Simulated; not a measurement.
# Li2S, Li63S31Cl defect cell, Li64S32 defect cell: relaxing cell and atoms, single point and relaxing the atoms

Computed with an electronic-structure code (DFT r2SCAN, scalar-relativistic, plane waves, PAW, unless a step's input says otherwise).

## (1) Starting point

Symmetry: Fm-3m, No. 225, cubic system. Conventional cell: a = 5.689 Å, b = 5.689 Å, c = 5.689 Å, α = 90.00°, β = 90.00°, γ = 90.00°. Li (site symmetry -43m) is surrounded by 4 S at 2.46 Å. Around S (site symmetry m-3m) lie 8 Li at 2.46 Å.

Structure file:

```
CELL_PARAMETERS angstrom
0.00000 2.84450 2.84450
2.84450 0.00000 2.84450
2.84450 2.84450 0.00000
ATOMIC_POSITIONS crystal
Li 0.25000 0.25000 0.25000
Li 0.75000 0.75000 0.75000
S 0.00000 0.00000 0.00000
```

The structure comes from the Crystallography Open Database.

## (2) Relaxing cell and atoms: Li2S, no spin

File input.yaml:

```yaml
crystal:
  lattice:
    - [0.0, 2.8445, 2.8445]
    - [2.8445, 0.0, 2.8445]
    - [2.8445, 2.8445, 0.0]
  atoms:
    - { symbol: Li, position: [0.25, 0.25, 0.25] }
    - { symbol: Li, position: [0.75, 0.75, 0.75] }
    - { symbol: S, position: [0.0, 0.0, 0.0] }
scf:
  occupations: { method: gaussian, width: 0.02 }
output:
  forces: true
  stress: true
  eigenvalues: true
hamiltonian:
  xc: r2scan
kpoints:
  mp_grid: { grid: [8, 8, 8] }
relax:
  f_tol: 0.005
  cell: { stress_tol: 0.02 }
```

Launch:

```sh
$ dft run input.yaml --threads 4 --pin off --max-ram 14336MiB --backend cpu --events-out ev --progress --plain --runs-dir out
```

**Question.** How long does this run take on 4 threads of Intel Xeon Platinum 8175M at 2.50GHz (Skylake/Cascade Lake), shared host, and how much memory does it need?

About 2.9 s, with a peak of 0.51 GiB.
